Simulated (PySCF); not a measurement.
**RbCl (SMILES [Cl][Rb]) at FCI/STO-3G**

What is the energy change on altering one bond length of RbCl at FCI/STO-3G? Input form: a Python script.

Program for the calculation: PySCF 2.14.0.

9 further runs of the same task are left out: 9 set aside as unsound or not needed.

**Experimental background.**

These values come from reference works and describe the diatomic molecule in the gas phase. Microwave spectroscopy gives an equilibrium bond length $r_e = 2.7869\ \mathrm{\AA}$ [6]; a second compilation has the rounded figure $2.79\ \mathrm{\AA}$ [5]. The dipole moment is $10.48\ \mathrm{D}$ [5], against roughly $13\ \mathrm{D}$ for two unit point charges at this distance, the difference reflecting the mutual polarization of the ions. The electron affinity of the molecule is $0.544 \pm 0.01\ \mathrm{eV}$ [1].

For the $^{35}\mathrm{Cl}$ nucleus the quadrupole coupling is $0.774\ \mathrm{MHz}$ in magnitude [7], also compiled as $eqQ = 0.77\ \mathrm{MHz}$ [8]. This is tiny beside the coupling in a free chlorine atom, as befits a nearly closed-shell chloride ion.

The dissociation energy $D_e$ to the separated ions $\mathrm{Rb^+}$ and $\mathrm{Cl^-}$ is $4.917\ \mathrm{eV}$ [2]. Atomization to neutral Rb and Cl takes $100.5\ \mathrm{kcal/mol}$ [3], or about $4.4\ \mathrm{eV}$. The ionic limit lies higher by the ionization energy of Rb less the electron affinity of Cl, roughly $0.6\ \mathrm{eV}$, so the two energies are consistent. Both $r_e$ and $D_e$ refer to the minimum of the potential curve and can be compared with a static calculation without vibrational correction.

More doubtful is a bond dissociation energy of $444\ \mathrm{kJ/mol}$ [4], an older compiled value that lies above the usual figure of about $428\ \mathrm{kJ/mol}$.

Sources

[1] a printed reference work, on electron affinities of molecules and radicals
[2] a printed reference work, on ionic bond model for alkali halide molecules
[3] a printed reference work, on bond energies and atomization of binary compounds
[4] a printed reference work, on melting points, boiling points and bond dissociation energies
[5] a printed reference work, on dipole moments and bond data of small molecules
[6] a printed reference work, on gas-phase molecular structures of inorganic molecules
[7] a printed reference work, on nuclear quadrupole coupling in diatomic halides
[8] a printed reference work, on nuclear quadrupole coupling constants in molecules

The runs below aren't set against these values.

## 1. Starting point

RbCl: 2 atoms, total charge 0, spin state singlet. SMILES: `[Cl][Rb]`. The shape comes from GFN2-xTB, which is rough for such elements, and wasn't checked as a minimum.

Bond lengths: Cl1–Rb2 2.715 Å.

## 2. The energy at FCI/STO-3G

Contents of job.py:

```python
# RbCl
from pyscf import gto, mcscf
from pyscf import fci

mol = gto.M(
    atom=[
    ('Cl', (0.000000, 0.000000, 0.000000)),
    ('Rb', (0.000000, 0.000000, 2.714820)),
],
    verbose=3,
    spin=0,
    charge=0,
    max_memory=1860,
    basis='sto-3g',
)

myscf = mol.RHF()
myscf.conv_tol = 1e-10
myscf.kernel()
if not myscf.converged:
    myscf = myscf.newton().run(myscf.mo_coeff, myscf.mo_occ)

cas = mcscf.CASCI(myscf, myscf.mo_coeff.shape[-1] - 19, (mol.nelec[0] - 19, mol.nelec[1] - 19))  # full CI above the frozen core
cas.fcisolver = fci.direct_spin0.FCI(mol)  # even spin states alone
cas.kernel()
print('<S^2> = %.4f' % cas.fcisolver.spin_square(cas.ci, cas.ncas, cas.nelecas)[0])
e_final = cas.e_tot
print('E = %.10f Eh' % e_final)
```

Run with:

```sh
OMP_NUM_THREADS=1 python job.py
```

Standard output:

```text
converged SCF energy = -3362.33799344275
CASCI E = -3362.36001557579  E(CI) = -49.9586874258180  S^2 = 0.0000000
<S^2> = 0.0000
E = -3362.3600155758 Eh
```

Wall time 3.3 s (1 thread of Arm Neoverse V1, shared host); peak memory 0.16 GiB.

## 3. The distorted shape at the same level

Contents of input.py:

```python
from pyscf import gto, mcscf
from pyscf import fci

mol = gto.M(
    atom=[
    ('Cl', (0.000000, 0.000000, -1.357380)),
    ('Rb', (0.000000, 0.000000, 2.714820)),
],
    max_memory=1860,
    charge=0,
    verbose=3,
    basis='sto-3g',
)

hf = mol.RHF()
hf.conv_tol = 1e-10
hf.kernel()
if not hf.converged:
    hf = hf.newton().run(hf.mo_coeff, hf.mo_occ)

cas = mcscf.CASCI(hf, hf.mo_coeff.shape[-1] - 19, (mol.nelec[0] - 19, mol.nelec[1] - 19))  # full CI above the frozen core
cas.fcisolver = fci.direct_spin0.FCI(mol)  # even spin states alone
cas.kernel()
print('<S^2> = %.4f' % cas.fcisolver.spin_square(cas.ci, cas.ncas, cas.nelecas)[0])
energy = cas.e_tot
print('Final energy', energy)
```

Run with:

```sh
OMP_NUM_THREADS=1 python input.py
```

Standard output:

```text
converged SCF energy = -3362.26431402847
CASCI E = -3362.28360923301  E(CI) = -45.7914303156190  S^2 = 0.0000000
<S^2> = 0.0000
Final energy -3362.2836092330067
```

Run time: 2.8 s. Hardware: 1 thread of Arm Neoverse V1, shared host; peak memory 0.16 GiB.

## 4. What came out

Level: FCI/STO-3G, 19 core orbitals frozen.

```
                                                           quantity           value
                                          first shape: total energy  -3362.36002 Eh
                  first shape: dipole moment (Hartree–Fock density)         11.07 D
                   first shape: HOMO energy (Hartree–Fock orbitals)        -4.97 eV
                   first shape: LUMO energy (Hartree–Fock orbitals)         7.16 eV
                 first shape: HOMO–LUMO gap (Hartree–Fock orbitals)        12.12 eV
          first shape: correlation energy (19 core orbitals frozen)       -22.0 mEh
                                      distorted shape: total energy  -3362.28361 Eh
              distorted shape: dipole moment (Hartree–Fock density)         18.89 D
               distorted shape: HOMO energy (Hartree–Fock orbitals)        -2.21 eV
               distorted shape: LUMO energy (Hartree–Fock orbitals)         4.96 eV
             distorted shape: HOMO–LUMO gap (Hartree–Fock orbitals)         7.17 eV
      distorted shape: correlation energy (19 core orbitals frozen)       -19.3 mEh
energy change with the Cl1–Rb2 bond stretched from 2.715 to 4.072 Å        2.079 eV
```

With the Cl1–Rb2 bond stretched from 2.715 to 4.072 Å the energy rises by 2.08 eV (48 kcal/mol). The first shape isn't relaxed at this level, so the change isn't measured from a minimum. The minimal basis adds a large error of its own. Relativity is left out (first shape) although the molecule holds a heavy atom. Relativity is left out (distorted shape) although the molecule holds a heavy atom.
